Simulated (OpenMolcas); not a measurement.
# N12/def2-SV(P) (core potential) run of WF6 (tungsten hexafluoride)

Aim: the vertical singlet–triplet gap of WF6 (tungsten hexafluoride) at N12/def2-SV(P) (core potential), from 2 runs. 

The calculation is run with OpenMolcas 26.06.

1 further run of the same task is left out (it didn't finish).

**Experimental background.**

The standard enthalpy of formation of gaseous $\mathrm{WF_6}$ from the elements is compiled as $-1721.7\ \mathrm{kJ\,mol^{-1}}$ [4]. A second reference work gives $-1721\ \mathrm{kJ\,mol^{-1}}$ [3], without stating the physical state; the two figures may share one origin, so their closeness is not independent confirmation.

Photoelectron spectroscopy of the gas resolves six bands, all assigned to ionisation from fluorine 2p orbitals. Four of $\pi$ type lie at $15.35$, $16.07$, $16.83$ and $17.22\ \mathrm{eV}$, and two of $\sigma$ type at $18.45$ and $19.36\ \mathrm{eV}$ [1]. The first of these is the one to set beside a calculated lowest vertical ionisation energy; the others correspond to excited states of the cation. The $\pi$ bands span $1.87\ \mathrm{eV}$, and a gap of $1.23\ \mathrm{eV}$ separates them from the first $\sigma$ band.

The electronic absorption spectrum of the gas also shows six bands, assigned to charge transfer from fluorine 2p orbitals into the empty $t_{2g}\,\pi^*$ level. Those starting from $\pi$ orbitals have maxima at $7.23$, $8.05$, $8.60$ and $8.94\ \mathrm{eV}$, and those starting from $\sigma$ orbitals at $10.03$ and $11.05\ \mathrm{eV}$ [1]. These are excitation energies of the neutral molecule. The attraction between the promoted electron and the hole left on fluorine places each of them several electronvolts below the difference between the ionisation energy of the orbital it starts from and the electron affinity, so they call for an excited-state calculation, not a subtraction of those two quantities. As compiled values, both sets of bands are better suited to testing the order and spacing of levels than to testing agreement at the level of hundredths of an electronvolt.

The electron affinity is the least certain quantity here. One compiled value is $3.51 \pm 0.1\ \mathrm{eV}$, the first of several that the reference work lists [2]. Determinations for this molecule are known to disagree by more than $1\ \mathrm{eV}$, far beyond the quoted uncertainty, so this figure is a doubtful benchmark for a calculated electron affinity.

Sources

[1] a printed reference work, on electronic spectra of transition-metal halide and oxide molecules
[2] a printed reference work, on electron affinities of high-valent halides and oxides
[3] a printed reference work, on high-valent metal fluorides as organic fluorinating agents
[4] a printed reference work, on thermochemistry of gases and solids in plasma processing

This is context; the session makes no direct comparison.

## 1. The molecule

The species is WF6 (7 atoms), meant as a singlet with charge 0. As SMILES, `[F][W]([F])([F])([F])([F])[F]`. Geometry: a GFN2-xTB relaxation, a rough one for these elements and not checked as a minimum.

Bond lengths: F1–W2 1.837 Å, W2–F3 1.837 Å, W2–F4 1.838 Å, W2–F5 1.837 Å, W2–F6 1.837 Å, W2–F7 1.837 Å. Some angles: F1–W2–F3 90.1°, F1–W2–F4 89.9°, F1–W2–F5 90.0°, F1–W2–F6 89.9°, F1–W2–F7 179.8°, F3–W2–F4 89.9°, F3–W2–F5 179.8°, F3–W2–F6 89.9°, F3–W2–F7 90.0°, F4–W2–F5 90.1°.

## 2. A single-point energy at N12/def2-SV(P) (core potential)

Contents of job.input:

```
* F6W Kohn-Sham DFT

&GATEWAY
  BASLIB=$CurrDir
  COORD
  7
  angstrom
  F       -1.054020      -0.121820      -1.499900
  W        0.000220       0.000000      -0.000110
  F       -1.442340      -0.428130       1.054280
  F        0.415260      -1.783830      -0.150170
  F        1.446030       0.427120      -1.050300
  F       -0.422570       1.781760       0.148830
  F        1.057420       0.124880       1.497360
  BASIS=def2-SVP
  GROUP=NoSym

&SEWARD

&SCF
  KSDFT=2
  1.0 GGA_X_N12
  1.0 GGA_C_N12
  PRORBITALS=0
```

The basis set def2-SV(P) is read from a file made from the Basis Set Exchange's data (not shown).

On the command line:

```console
$ export MOLCAS_MEM=1860
$ pymolcas job.input > job.log
```

Output:

```text
--- Start Module: gateway ---
[...]
--- Stop Module: gateway /rc=_RC_ALL_IS_WELL_ ---
--- Start Module: seward ---
[...]
      Basis functions          109
--- Stop Module: seward /rc=_RC_ALL_IS_WELL_ ---
[...]
--- Start Module: scf ---
[...]
       Convergence after  17 Iterations
[...]
::    Total KS-DFT energy                            -665.8336113666
[...]
      Total spin, S                                     0.0000000000
[...]
      Total electronic charge=   68.000000
      Total            charge=   -0.000000
[...]
      Dipole Moment (debye):
      Origin of the operator (angstrom)=    0.0001   -0.0000   -0.0001
                   X=  2.3875E-03               Y=  1.4654E-03               Z= -1.3626E-03           Total=  3.1152E-03
      Quadrupole Moment (debye*angstrom):
[...]
--- Stop Module: scf /rc=_RC_ALL_IS_WELL_ ---
[...]
```

It took 19 s on 1 thread of Arm Neoverse V1, shared host; peak memory 0.64 GiB.

## 3. The triplet, same level

Contents of job.input:

```
* F6W Kohn-Sham DFT
>>> EXPORT MOLCAS_PRINT=2

&GATEWAY
 BASLIB=$CurrDir
 COORD
 7
 angstrom
 F       -1.054020      -0.121820      -1.499900
 W        0.000220       0.000000      -0.000110
 F       -1.442340      -0.428130       1.054280
 F        0.415260      -1.783830      -0.150170
 F        1.446030       0.427120      -1.050300
 F       -0.422570       1.781760       0.148830
 F        1.057420       0.124880       1.497360
 BASIS=def2-SVP
 GROUP=NoSym

&SEWARD

&SCF
 UHF
 SPIN=3
 KSDFT=2
 1.0 GGA_X_N12
 1.0 GGA_C_N12
 PRORBITALS=0
```

The basis set def2-SV(P) is read from a file made from the Basis Set Exchange's data (not shown).

On the command line:

```console
$ export MOLCAS_MEM=1860
$ pymolcas job.input > job.log
```

Output:

```text
--- Start Module: gateway ---
[...]
--- Stop Module: gateway /rc=_RC_ALL_IS_WELL_ ---
--- Start Module: seward ---
[...]
      Basis functions          109
--- Stop Module: seward /rc=_RC_ALL_IS_WELL_ ---
[...]
--- Start Module: scf ---
[...]
       Convergence after 317 Iterations
[...]
::    Total KS-DFT energy                            -665.6445323115
[...]
      Total spin, S                                     1.0012477246
[...]
      Total electronic charge=   68.000000
      Total            charge=   -0.000000
[...]
      Dipole Moment (debye):
      Origin of the operator (angstrom)=    0.0001   -0.0000   -0.0001
                   X= -1.7940E-03               Y=  1.2237E-03               Z= -5.2279E-03           Total=  5.6610E-03
      Quadrupole Moment (debye*angstrom):
[...]
--- Stop Module: scf /rc=_RC_ALL_IS_WELL_ ---
[...]
```

It took 5.7 min on 1 thread of Arm Neoverse V1, shared host; peak memory 0.64 GiB.

## 4. Results

Level: N12/def2-SV(P) (core potential).

| quantity | value |
| --- | --- |
| singlet: total energy | -665.83361 Eh |
| singlet: dipole moment | 0.00 D |
| singlet: HOMO energy | -10.89 eV |
| singlet: LUMO energy | -5.73 eV |
| singlet: HOMO–LUMO gap | 5.16 eV |
| triplet: total energy | -665.64453 Eh |
| triplet: dipole moment | 0.01 D |
| triplet: HOMO energy (highest over α and β) | -5.32 eV |
| triplet: ⟨S²⟩ | 2.004 |
| vertical energy of the triplet above the singlet | 5.145 eV |

**Reading.** This program's gradients are faulty for this kind of reference, so any forces in the log (triplet) can't be trusted; the energy can. At this shape the triplet lies 5.15 eV (496 kJ/mol) above the singlet.
